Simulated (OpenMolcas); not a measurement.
**SiH3 (silyl radical): ROHF/ANO-RCC-MB (DKH2)**

Aim: the energy of SiH3 (silyl radical). 

The results are computed with OpenMolcas 26.06.

1 further run of the same task is left out (set aside as unsound or not needed).

**What is known from experiment.**

The silyl radical is a pyramid of $C_{3v}$ symmetry with three Si–H bonds and an unpaired electron in a silicon orbital of mixed 3s and 3p character; the values below are compiled ones from reference works. The 3p part of that orbital appears in ESR of the radical isolated in krypton, where the $^{29}\mathrm{Si}$ anisotropic coupling constant $B$ has a magnitude of $24$ G [5]. The isotropic $^{1}\mathrm{H}$ coupling of the matrix-trapped radical is $8.1$ G [6]. In krypton the radical rotates, and the observed $g_\perp = 2.005$ and $g_\parallel = 2.007$ [5] are motional averages, not the principal values of a fixed molecule.

The pyramid inverts through a planar form, and its umbrella mode $\nu_2$ ($A_1$) lies at $727.9\ \mathrm{cm^{-1}}$ in the gas [4]. This is an anharmonic interval in a double-well potential, so a harmonic frequency computed at the pyramidal minimum should lie above it.

For the energy of the bonds, the enthalpy of formation of the gas at $298$ K is given as $205.4 \pm 13$ kJ/mol [1] and as $200.4 \pm 2.5$ kJ/mol [2], which agree within their uncertainties. The $\mathrm{H_2Si{-}H}$ dissociation energy is listed as $268$ kJ/mol [3], which is low against the usual value of about $290$ kJ/mol and is doubtful as a benchmark. Adding an electron to the half-filled orbital releases $1.406$ eV, the electron affinity [3].

Sources

[1] a printed reference work, on heats of formation of free radicals
[2] a printed reference work, on enthalpies of formation of free radicals
[3] a printed reference work, on structure and properties of AH3 type molecules
[4] a printed reference work, on vibrational frequencies of pyramidal XH3 molecules
[5] a printed reference work, on ESR of matrix-isolated Group IV hydride radicals
[6] a printed reference work, on EPR hyperfine couplings of small inorganic radicals

The runs below aren't set against these values.

## Step 1: The structure to begin with

The species is SiH3 (4 atoms), meant as a doublet with charge 0. As SMILES, `[SiH3]`. The shape is that of a PBE0-D4/def2-TZVP optimisation.

Bond lengths: Si1–H2 1.486 Å, Si1–H3 1.486 Å, Si1–H4 1.486 Å. Angles: H2–Si1–H3 111.2°, H2–Si1–H4 111.2°, H3–Si1–H4 111.2°.

## Step 2: The energy at ROHF/ANO-RCC-MB (DKH2)

step1.input reads:

```
>>> EXPORT MOLCAS_PRINT=2
&GATEWAY
Coord
4
bohr
Si     0.55516374    -0.05083363    -0.30997178
H      1.05664036     1.25723479     2.12386319
H     -0.42337424    -2.64873462     0.11362923
H     -1.18842986     1.44233346    -1.92750175
Basis=ANO-RCC-MB
Group=NoSym
&SEWARD
&SCF
UHF
Spin=2
PrOrbitals=1 1
&RASSCF
FileOrb=$Project.UnaOrb
Spin=2
Nactel=1 0 0
Inactive=8
Ras2=1
OutOrbitals=Canonical
OrbListing=Nothing
```

Launch:

```
$ export MOLCAS_MEM=1860
$ pymolcas step1.input > step1.log
```

Log:

```text
--- Start Module: gateway ---
[...]
--- Stop Module: gateway /rc=_RC_ALL_IS_WELL_ ---
[...]
      Basis functions           12
[...]
--- Start Module: scf ---
[...]
       Convergence after   9 Iterations
[...]
::    Total SCF energy                               -291.1639520447
[...]
      Total spin, S                                     0.5021957427
[...]
--- Stop Module: scf /rc=_RC_ALL_IS_WELL_ ---
--- Start Module: rasscf ---
[...]
      Number of active orbitals                  1
[...]
      Spin quantum number                      0.5
[...]
      Active orbitals                            1
[...]
      Number of CSFs                             1
[...]
      Number of root(s) required                 1
[...]
      Convergence after  7 iterations
[...]
      printout of CI-coefficients larger than  0.05 for root  1
      energy=    -291.163293
      conf/sym  1     Coeff  Weight
             1  u   1.00000 1.00000
      Natural orbitals and occupation numbers for root  1
      sym 1:   1.000000
      ************************************************************************************************************************
      *                                                    Final results                                                     *
[...]
::    RASSCF root number  1 Total energy:   -291.16329252
[...]
      Total electronic charge=   17.000000
      Total            charge=   -0.000000
[...]
      Dipole Moment (debye):
      Origin of the operator (angstrom)=    0.2556   -0.0234   -0.1427
                   X=  3.2045E-01               Y= -2.9344E-02               Z= -1.7893E-01           Total=  3.6819E-01
      Quadrupole Moment (debye*angstrom):
[...]
--- Stop Module: rasscf /rc=_RC_ALL_IS_WELL_ ---
[...]
```


## Step 3: Summary of results

Level: ROHF/ANO-RCC-MB (DKH2).

| quantity | value |
| --- | --- |
| total energy | -291.16329 Eh |
| dipole moment | 0.37 D |

Timing: a run of the OpenMolcas calculation behind this (4 atoms in its input) took 2.7 s of wall time on one thread of Arm Neoverse V1. The host was shared, so the time is rough.
